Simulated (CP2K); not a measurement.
# PM3 run of C3H10Ge (GeHMe3)

Aim: the vertical electron affinity of C3H10Ge (GeHMe3) at PM3, from 2 runs. 

Program for the calculation: CP2K 2026.2.

1 further run of the same task is left out (set aside as unsound or not needed).

**Experimental background.**

Trimethylgermane has an electric dipole moment of $0.6685\ \mathrm{D}$, measured on the gas at $298.15\ \mathrm{K}$ and $100\ \mathrm{Torr}$ [1].

The vertical ionisation energies come from photoelectron spectra of the vapour taken with He(I) and He(II) radiation. The first two bands lie at $10.57\ \mathrm{eV}$ ($4e$) and $10.93\ \mathrm{eV}$ ($4a_1$) [1]. Further bands follow at $13.13\ \mathrm{eV}$ ($1a_2$), $13.90\ \mathrm{eV}$ ($3e$), $14.30\ \mathrm{eV}$ ($2e$), $16.40\ \mathrm{eV}$ ($3a_1$) and $18.02\ \mathrm{eV}$ ($2a_1$) [1]. The orbital labels, which count valence orbitals only, were assigned with the help of semi-empirical calculations [1]. The energies are therefore firmer ground for comparison than the order of the orbitals, above all for the first two bands, which are only $0.36\ \mathrm{eV}$ apart.

X-ray photoelectron spectroscopy of the gas gives core binding energies of $36.35\ \mathrm{eV}$ for Ge 3d and $289.88\ \mathrm{eV}$ for C 1s, on a scale calibrated to the Ne 2s and Ar 2p$_{3/2}$ lines [1].

For the Ge–H bond, reference works give a dissociation enthalpy at $298\ \mathrm{K}$ of $340 \pm 10\ \mathrm{kJ\,mol^{-1}}$ [3], also printed as $81 \pm 2\ \mathrm{kcal\,mol^{-1}}$ [2]; the two agree within rounding. The same figure is listed as derived from the kinetics of the reaction with iodine [1]. It is an older value, and later work places the bond strength higher, so it is a poor test of a calculation. A static bond energy also differs from this enthalpy by more than the quoted uncertainty: it should be larger by roughly $15\ \mathrm{kJ\,mol^{-1}}$, because the zero-point energy of the Ge–H stretching and bending modes is lost on dissociation, and the thermal terms offset only part of this.

Sources

[1] a printed reference work, on properties and spectra of trimethylgermane
[2] a printed reference work, on bond dissociation energies of polyatomic molecules
[3] a printed reference work, on bond dissociation energies of polyatomic molecules

The runs below aren't set against these values.

## 1. The structure to begin with

C3H10Ge: 14 atoms, total charge 0, spin state singlet. As SMILES, `[H][Ge]([CH3])([CH3])[CH3]`. The shape comes from GFN2-xTB, which is rough for such elements, and wasn't checked as a minimum.

Bond lengths: Ge1–C3 1.978 Å, Ge1–C7 1.978 Å, Ge1–C11 1.978 Å, Ge1–H2 1.518 Å, C3–H4 1.086 Å, C3–H5 1.087 Å, C3–H6 1.086 Å, C7–H8 1.086 Å, C7–H9 1.087 Å, C7–H10 1.086 Å, C11–H12 1.086 Å, C11–H13 1.087 Å, C11–H14 1.087 Å. Some angles: C3–Ge1–C7 110.2°, C3–Ge1–C11 110.3°, C7–Ge1–C11 110.4°, Ge1–C3–H4 111.2°, Ge1–C3–H5 110.1°, Ge1–C3–H6 111.2°, H2–Ge1–C3 108.7°, H2–Ge1–C7 108.7°, H2–Ge1–C11 108.6°, Ge1–C7–H8 111.1°.

## 2. The energy at PM3

molecule.inp reads:

```
&GLOBAL
  PROJECT_NAME molecule
  RUN_TYPE ENERGY
  PRINT_LEVEL MEDIUM
&END GLOBAL

&FORCE_EVAL
  METHOD QUICKSTEP
  &DFT
    ! Quickstep
    &QS
      METHOD PM3
      EPS_DEFAULT 1.0E-10
      &SE
        &COULOMB
          CUTOFF [angstrom] 50
          RC_RANGE [angstrom] 0
        &END COULOMB
        &EXCHANGE
          CUTOFF [angstrom] 50
          RC_RANGE [angstrom] 0
        &END EXCHANGE
      &END SE
    &END QS
    &POISSON
      PERIODIC NONE
      POISSON_SOLVER ANALYTIC
    &END POISSON
    &SCF
      SCF_GUESS ATOMIC
      EPS_SCF 1.0E-07
      MAX_SCF 40
      &OT
        MINIMIZER DIIS
        PRECONDITIONER FULL_SINGLE_INVERSE
      &END OT
      &OUTER_SCF
        EPS_SCF 1.0E-07
        MAX_SCF 8
      &END OUTER_SCF
    &END SCF
    &PRINT
      &MOMENTS
        PERIODIC F
        REFERENCE COM
        MAX_MOMENT 1
      &END MOMENTS
      &MO_CUBES
        NLUMO 3
        NHOMO -1
        WRITE_CUBE F
      &END MO_CUBES
      &HIRSHFELD OFF
      &END HIRSHFELD
    &END PRINT
  &END DFT
  ! structure
  &SUBSYS
    &CELL
      ABC 20.4 21 19.2
      PERIODIC NONE
    &END CELL
    &COORD
      Ge     9.979685    10.503145     9.706140
      H      9.988455    10.510275    11.223940
      C     11.850005    10.507735     9.061750
      H     12.396795    11.361525     9.450600
      H     11.871495    10.559785     7.976060
      H     12.372205     9.605365     9.366030
      C      9.033465    12.120085     9.071420
      H      8.003205    12.130975     9.415250
      H      9.026485    12.147845     7.984910
      H      9.518025    13.023995     9.428750
      C      9.046165     8.872485     9.087570
      H      8.009765     8.867395     9.413590
      H      9.525005     7.976005     9.471990
      H      9.058445     8.821575     8.001860
    &END COORD
  &END SUBSYS
&END FORCE_EVAL
```

Launch:

```sh
$ OMP_NUM_THREADS=1 cp2k.psmp -i molecule.inp -o molecule.out
```

The log of the run:

```text
CP2K| version string:                                       CP2K version 2026.2
[...]
 GLOBAL| Method name                                                        CP2K
[...]
 GLOBAL| Run type                                                         ENERGY
[...]
                             - Atoms:                                         14
[...]
                             - Spherical basis functions:                     26
[...]
 Number of electrons:                                                         26
[...]
     1 OT DIIS     0.80E-01    0.0     0.29704581       -15.9025794350 -1.59E+01
[...]
    14 OT DIIS     0.80E-01    0.0     0.00000009       -21.9710004177 -4.91E-12
  *** SCF run converged in    14 steps ***
  Core-core repulsion energy [eV]:                           1528.88872072152503
  Core Hamiltonian energy [eV]:                              -867.75194249860158
  Two-electron integral energy [eV]:                        -2517.99620860494451
  Electronic energy [eV]:                                   -2126.75004680107349
  Total energy [eV]:                                         -597.86132607954892
  Atomic reference energy [eV]:                               597.14468598166752
  Heat of formation [kcal/mol]:                               -16.52611456481043
[...]
 SE_DIPOLE| Moment [Debye]          0.00259128       0.00172686       0.34825932
 SE_DIPOLE| Derivative [a.u.]       0.00000000       0.00000000       0.00000000
 *** WARNING in qs_scf_post_se.F:140 :: Printing of MO cube files not ***
 *** implemented for Semi-Empirical method.                           ***
 ENERGY| Total FORCE_EVAL ( QS ) energy [hartree]            -21.971000417735112
[...]
```

Wall time 1.4 s (1 thread of Intel Xeon 6975P-C (Granite Rapids), shared host); peak memory 0.18 GiB.

## 3. The doublet anion

qs.inp reads:

```
&GLOBAL
  PROJECT_NAME qs
  RUN_TYPE ENERGY
  PRINT_LEVEL MEDIUM
&END GLOBAL

&FORCE_EVAL
  METHOD QUICKSTEP
  &DFT
    CHARGE -1
    MULTIPLICITY 2
    LSD T
    &QS
      METHOD PM3
      EPS_DEFAULT 1.0E-10
      &SE
        &COULOMB
          CUTOFF [angstrom] 50
          RC_RANGE [angstrom] 0
        &END COULOMB
        &EXCHANGE
          CUTOFF [angstrom] 50
          RC_RANGE [angstrom] 0
        &END EXCHANGE
      &END SE
    &END QS
    &POISSON
      PERIODIC NONE
      POISSON_SOLVER ANALYTIC
    &END POISSON
    &SCF
      SCF_GUESS ATOMIC
      EPS_SCF 1.0E-07
      MAX_SCF 50
      &OT ON
        MINIMIZER DIIS
        PRECONDITIONER FULL_SINGLE_INVERSE
      &END OT
      &OUTER_SCF
        EPS_SCF 1.0E-07
        MAX_SCF 5
      &END OUTER_SCF
    &END SCF
    &PRINT
      &MOMENTS
        PERIODIC F
        REFERENCE COM
        MAX_MOMENT 1
      &END MOMENTS
      &MO_CUBES
        NLUMO 5
        NHOMO -1
        WRITE_CUBE F
      &END MO_CUBES
      &HIRSHFELD OFF
      &END HIRSHFELD
    &END PRINT
  &END DFT
  &SUBSYS
    &CELL
      ABC [angstrom] 20.4 21 19.2
      PERIODIC NONE
    &END CELL
    &COORD
      Ge     9.979685    10.503145     9.706140
      H      9.988455    10.510275    11.223940
      C     11.850005    10.507735     9.061750
      H     12.396795    11.361525     9.450600
      H     11.871495    10.559785     7.976060
      H     12.372205     9.605365     9.366030
      C      9.033465    12.120085     9.071420
      H      8.003205    12.130975     9.415250
      H      9.026485    12.147845     7.984910
      H      9.518025    13.023995     9.428750
      C      9.046165     8.872485     9.087570
      H      8.009765     8.867395     9.413590
      H      9.525005     7.976005     9.471990
      H      9.058445     8.821575     8.001860
    &END COORD
  &END SUBSYS
&END FORCE_EVAL
```

Launch:

```sh
$ OMP_NUM_THREADS=1 cp2k.psmp -i qs.inp > qs.out 2>&1
```

The log of the run:

```text
CP2K| version string:                                       CP2K version 2026.2
[...]
 GLOBAL| Method name                                                        CP2K
[...]
 GLOBAL| Run type                                                         ENERGY
[...]
                             - Atoms:                                         14
[...]
                             - Spherical basis functions:                     26
[...]
 Number of electrons:                                                         14
[...]
     1 OT DIIS     0.80E-01    0.0     0.14158810       -15.9944636654 -1.60E+01
[...]
    32 OT DIIS     0.80E-01    0.0     0.00000009       -21.9777878609 -4.22E-12
  *** SCF run converged in    32 steps ***
  Core-core repulsion energy [eV]:                           1528.88872072152503
  Core Hamiltonian energy [eV]:                              -889.78892765146281
  Two-electron integral energy [eV]:                        -2474.29162974024484
  Electronic energy [eV]:                                   -2126.93474252158512
  Total energy [eV]:                                         -598.04602180006020
  Atomic reference energy [eV]:                               597.14468598166752
  Heat of formation [kcal/mol]:                               -20.78529939946267
[...]
 SE_DIPOLE| Moment [Debye]          1.24386477       0.00707071       0.36344127
 SE_DIPOLE| Derivative [a.u.]       0.00000000       0.00000000       0.00000000
 *** WARNING in qs_scf_post_se.F:140 :: Printing of MO cube files not ***
 *** implemented for Semi-Empirical method.                           ***
 ENERGY| Total FORCE_EVAL ( QS ) energy [hartree]            -21.977787860868652
[...]
```

It took 3.3 s on 1 thread of Intel Xeon 6975P-C (Granite Rapids), shared host; peak memory 0.19 GiB.

## 4. Outcome

Level: PM3.

| quantity | value |
| --- | --- |
| singlet C3H10Ge: total energy | -21.97100 Eh |
| singlet C3H10Ge: dipole moment | 0.35 D |
| singlet C3H10Ge: heat of formation | -16.5 kcal/mol |
| doublet anion: total energy | -21.97779 Eh |
| doublet anion: heat of formation | -20.8 kcal/mol |
| vertical electron affinity (to the doublet anion) | 0.185 eV |

What this shows: At fixed nuclei the extra electron is bound by 0.18 eV (17.8 kJ/mol). A minimal valence basis can't be trusted even for the sign of an electron affinity.
